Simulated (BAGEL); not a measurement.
**SiF4 (silicon tetrafluoride): RI-MP2/6-311+G(d,p) (density fitting with qzvpp-jkfit)**

Aim: the energy change on altering one bond length of SiF4 (silicon tetrafluoride) at RI-MP2/6-311+G** (density fitting with qzvpp-jkfit), from 2 runs. 

The calculation is run with BAGEL 1.2.2.

2 further runs of the same task are left out: 1 that didn't finish, 1 set aside as unsound or not needed. Runs told in other sessions of the task aren't counted.

**What is known from experiment.**

The values below come from reference works and describe gaseous, tetrahedral SiF₄. The standard enthalpy of formation from the elements is −1615.0 ± 0.8 kJ/mol [1], and a second compilation gives −1614.95 ± 0.85 kJ/mol at 298.15 K [3], which is the same figure before rounding. An older value of −370 kcal/mol at 298.15 K [2] is less negative by some 16 kcal/mol, far outside those uncertainties, and is best set aside. For the Si–F bond length, 155.5 pm [7] stands beside an average of 1.561 ± 0.003 Å [8]. The usual value is close to 1.55 Å, which favours the shorter length and makes the longer one doubtful at the level of its stated uncertainty. The symmetric stretch ν₁ (A₁) is put at 800.8 cm⁻¹ [5] and 800 cm⁻¹ [6], and the antisymmetric stretch ν₃ (F₂) at 1029.6 [5], 1031 [4] and 1031.8 cm⁻¹ [6]. Of the bends, ν₂ (E) is given as 264.2 [5] and 268 cm⁻¹ [6], and ν₄ (F₂) as 388.7 [5], 389.4 [6] and 391 cm⁻¹ [4]. The widest disagreement among these frequencies is thus the 4 cm⁻¹ in ν₂, a mode that is forbidden in the infrared.

Photoelectron spectroscopy of the gas gives a Si 2p binding energy of 111.5 eV [9]. In soft X-ray absorption, Rydberg series converge to limits at 110.8 and 111.4 eV [11]; their separation of 0.6 eV matches the familiar spin–orbit splitting of Si 2p, so that they probably mark the 2p₃/₂ and 2p₁/₂ thresholds. Whether the photoelectron value is read as the 2p₃/₂ line or as the statistically weighted mean of the doublet, it lies about half an electronvolt or more above the corresponding energy from the series limits. It is the better guide to the absolute energy, because a series limit depends on the assignment and extrapolation of the series, whereas the splitting is less affected. The average dipole polarizability of the ground state is 5.45 × 10⁻²⁴ cm³ [10]. This is well above the purely electronic polarizability, roughly 3.3 × 10⁻²⁴ cm³, and the excess probably reflects the vibrational contribution of the strongly polar F₂ modes. A calculation with fixed nuclei omits that contribution and would fall far below the tabulated value.

Sources

[1] a printed reference work, on standard thermodynamic data of inorganic substances
[2] a printed reference work, on heats and free energies of formation of inorganic compounds
[3] a printed reference work, on standard thermochemical values of elements and compounds
[4] a printed reference work, on vibrational frequencies and rotational constants of small molecules
[5] a printed reference work, on vibrational frequencies of tetrahedral halogeno compounds
[6] a printed reference work, on vibrational frequencies of small polyatomic molecules
[7] a printed reference work, on bonding and geometry of period 3 fluorides
[8] a printed reference work, on bond lengths and angles of inorganic molecules
[9] a printed reference work, on core-level binding energies from photoelectron spectroscopy
[10] a printed reference work, on average electric dipole polarizabilities of molecules
[11] a printed reference work, on synchrotron absorption and photoionization spectroscopy of molecules

The runs below aren't set against these values.

## Step 1: The structure to begin with

SiF4: 5 atoms, total charge 0, spin state singlet. As SMILES, `F[Si](F)(F)F`. The shape is that of a GFN2-xTB optimisation.

Bond lengths: Si1–F2 1.566 Å, Si1–F3 1.566 Å, Si1–F4 1.566 Å, Si1–F5 1.566 Å. Angles: F2–Si1–F3 109.3°, F2–Si1–F4 109.6°, F2–Si1–F5 109.5°, F3–Si1–F4 109.5°, F3–Si1–F5 109.5°, F4–Si1–F5 109.5°.

## Step 2: The energy at RI-MP2/6-311+G(d,p) (density fitting with qzvpp-jkfit)

Input file calc.json:

```json
{ "bagel": [

{
  "title": "molecule",
  "basis": "6-311+gss.json",
  "df_basis": "qzvpp-jkfit",
  "angstrom": true,
  "geometry": [
    { "atom": "Si", "xyz": [   -0.000700,    0.000340,   -0.000360 ] },
    { "atom": "F", "xyz": [    0.012160,   -0.018360,    1.565530 ] },
    { "atom": "F", "xyz": [    1.473030,    0.010450,   -0.529820 ] },
    { "atom": "F", "xyz": [   -0.745860,    1.282160,   -0.504010 ] },
    { "atom": "F", "xyz": [   -0.738620,   -1.274590,   -0.531350 ] }
  ]
},
{ "title": "hf" },
{ "title": "mp2", "ncore": 9 }

]}
```

The basis set 6-311+G** is read from a file made from the Basis Set Exchange's data (not shown).

The run is started by

```console
BAGEL_NUM_THREADS=1 BAGEL calc.json > calc.out
```

What it wrote:

```text
* using 1 threads per process

  ===============================================================
  ===============================================================

  *** Geometry ***

  { "atom" : "Si", "xyz" : [     -0.001323,      0.000643,     -0.000680 ] },
  { "atom" : "F", "xyz" : [      0.022979,     -0.034695,      2.958423 ] },
  { "atom" : "F", "xyz" : [      2.783623,      0.019748,     -1.001215 ] },
  { "atom" : "F", "xyz" : [     -1.409471,      2.422931,     -0.952441 ] },
  { "atom" : "F", "xyz" : [     -1.395790,     -2.408626,     -1.004106 ] },

  Number of auxiliary basis functions:      436

  Since a DF basis is specified, we compute 2- and 3-index integrals:
    o Being stored without compression. Storage requirement is 0.049 GB

  Number of basis functions:      118
  Number of electrons      :       50

    * METHOD: MOLECULE                             0.19

  *** RHF ***

  === Nuclear Repulsion ===
   270.8876372071

      * DIIS with orbital gradients will be used.

  === RHF iteration (6-311+gss.json) ===
      0       -686.57653471          0.03509056           0.10
      1       -686.88029865          0.02398774           0.09
      2       -687.07468325          0.00095129           0.09
      3       -687.07532580          0.00010244           0.09
      4       -687.07533209          0.00001822           0.09
      5       -687.07533234          0.00000305           0.10
      6       -687.07533235          0.00000060           0.09
      7       -687.07533235          0.00000023           0.10
      8       -687.07533235          0.00000009           0.10
      9       -687.07533235          0.00000003           0.10
     10       -687.07533235          0.00000001           0.09
    * SCF iteration converged.

    * Permanent dipole moment:
           (    0.003847,    -0.001812,     0.002029) a.u.

    * METHOD: HF                                   1.20

  *** RHF ***

  === Nuclear Repulsion ===
   270.8876372071

      * DIIS with orbital gradients will be used.

  === RHF iteration (6-311+gss.json) ===
      0       -687.07533235          0.00000000           0.09
    * SCF iteration converged.

    * Permanent dipole moment:
           (    0.003847,    -0.001812,     0.002029) a.u.

  === DF-MP2 calculation ===

    * freezing 9 orbitals
    * 3-index integral transformation done
    * assembly done

      MP2 correlation energy:   -0.9143086480      0.09

      MP2 total energy:       -687.9896409971

    * METHOD: MP2                                  0.30

  ===============================================================
```

Wall time 1.9 s (1 thread of Arm Neoverse V2, shared host); peak memory 0.15 GiB.

## Step 3: The distorted shape, same level

Input file calc.json:

```json
{ "bagel": [

{
  "title": "molecule",
  "basis": "6-311+gss.json",
  "df_basis": "qzvpp-jkfit",
  "angstrom": true,
  "geometry": [
    { "atom": "Si", "xyz": [      -0.221775,      -0.001177,       0.079065 ] },
    { "atom": "F", "xyz": [      -0.208915,      -0.019877,       1.644955 ] },
    { "atom": "F", "xyz": [       1.473030,       0.010450,      -0.529820 ] },
    { "atom": "F", "xyz": [      -0.966935,       1.280643,      -0.424585 ] },
    { "atom": "F", "xyz": [      -0.959695,      -1.276107,      -0.451925 ] }
  ]
},

{
  "title": "hf"
},

{
  "title": "mp2",
  "ncore": 9
}

]}
```

The basis set 6-311+G** is read from a file made from the Basis Set Exchange's data (not shown).

The run is started by

```console
BAGEL_NUM_THREADS=1 BAGEL calc.json > calc.out
```

What it wrote:

```text
* using 1 threads per process

  ===============================================================
  ===============================================================

  *** Geometry ***

  { "atom" : "Si", "xyz" : [     -0.419094,     -0.002224,      0.149411 ] },
  { "atom" : "F", "xyz" : [     -0.394792,     -0.037562,      3.108514 ] },
  { "atom" : "F", "xyz" : [      2.783623,      0.019748,     -1.001215 ] },
  { "atom" : "F", "xyz" : [     -1.827242,      2.420065,     -0.802349 ] },
  { "atom" : "F", "xyz" : [     -1.813561,     -2.411493,     -0.854014 ] },

  Number of auxiliary basis functions:      436

  Since a DF basis is specified, we compute 2- and 3-index integrals:
    o Being stored without compression. Storage requirement is 0.049 GB

  Number of basis functions:      118
  Number of electrons      :       50

    * METHOD: MOLECULE                             0.19

  *** RHF ***

  === Nuclear Repulsion ===
   261.7674087953

      * DIIS with orbital gradients will be used.

  === RHF iteration (6-311+gss.json) ===
      0       -686.51579606          0.03602280           0.10
      1       -686.81208097          0.02584190           0.10
      2       -687.04219040          0.00120543           0.10
      3       -687.04296622          0.00064872           0.10
      4       -687.04314713          0.00008046           0.10
      5       -687.04315263          0.00002689           0.10
      6       -687.04315346          0.00000909           0.10
      7       -687.04315355          0.00000142           0.10
      8       -687.04315356          0.00000055           0.10
      9       -687.04315356          0.00000020           0.10
     10       -687.04315356          0.00000007           0.10
     11       -687.04315356          0.00000002           0.10
     12       -687.04315356          0.00000000           0.09
    * SCF iteration converged.

    * Permanent dipole moment:
           (    0.403063,     0.000945,    -0.141629) a.u.

    * METHOD: HF                                   1.44

  *** RHF ***

  === Nuclear Repulsion ===
   261.7674087953

      * DIIS with orbital gradients will be used.

  === RHF iteration (6-311+gss.json) ===
      0       -687.04315356          0.00000000           0.09
    * SCF iteration converged.

    * Permanent dipole moment:
           (    0.403063,     0.000945,    -0.141629) a.u.

  === DF-MP2 calculation ===

    * freezing 9 orbitals
    * 3-index integral transformation done
    * assembly done

      MP2 correlation energy:   -0.9235783198      0.09

      MP2 total energy:       -687.9667318765

    * METHOD: MP2                                  0.30

  ===============================================================
```

Run time: 2.1 s. Hardware: 1 thread of Arm Neoverse V2, shared host; peak memory 0.15 GiB.

## Step 4: What came out

At RI-MP2/6-311+G** (density fitting with qzvpp-jkfit), 9 core orbitals frozen:

| quantity | value |
| --- | --- |
| first shape: total energy | -687.98964 Eh |
| first shape: correlation energy (9 core orbitals frozen) | -914.3 mEh |
| distorted shape: total energy | -687.96673 Eh |
| distorted shape: correlation energy (9 core orbitals frozen) | -923.6 mEh |
| energy change with the Si1–F3 bond stretched from 1.566 to 1.801 Å | 0.623 eV |

In words: With the Si1–F3 bond stretched from 1.566 to 1.801 Å the energy rises by 0.62 eV (14.4 kcal/mol). The first shape isn't relaxed at this level, so the change isn't measured from a minimum.
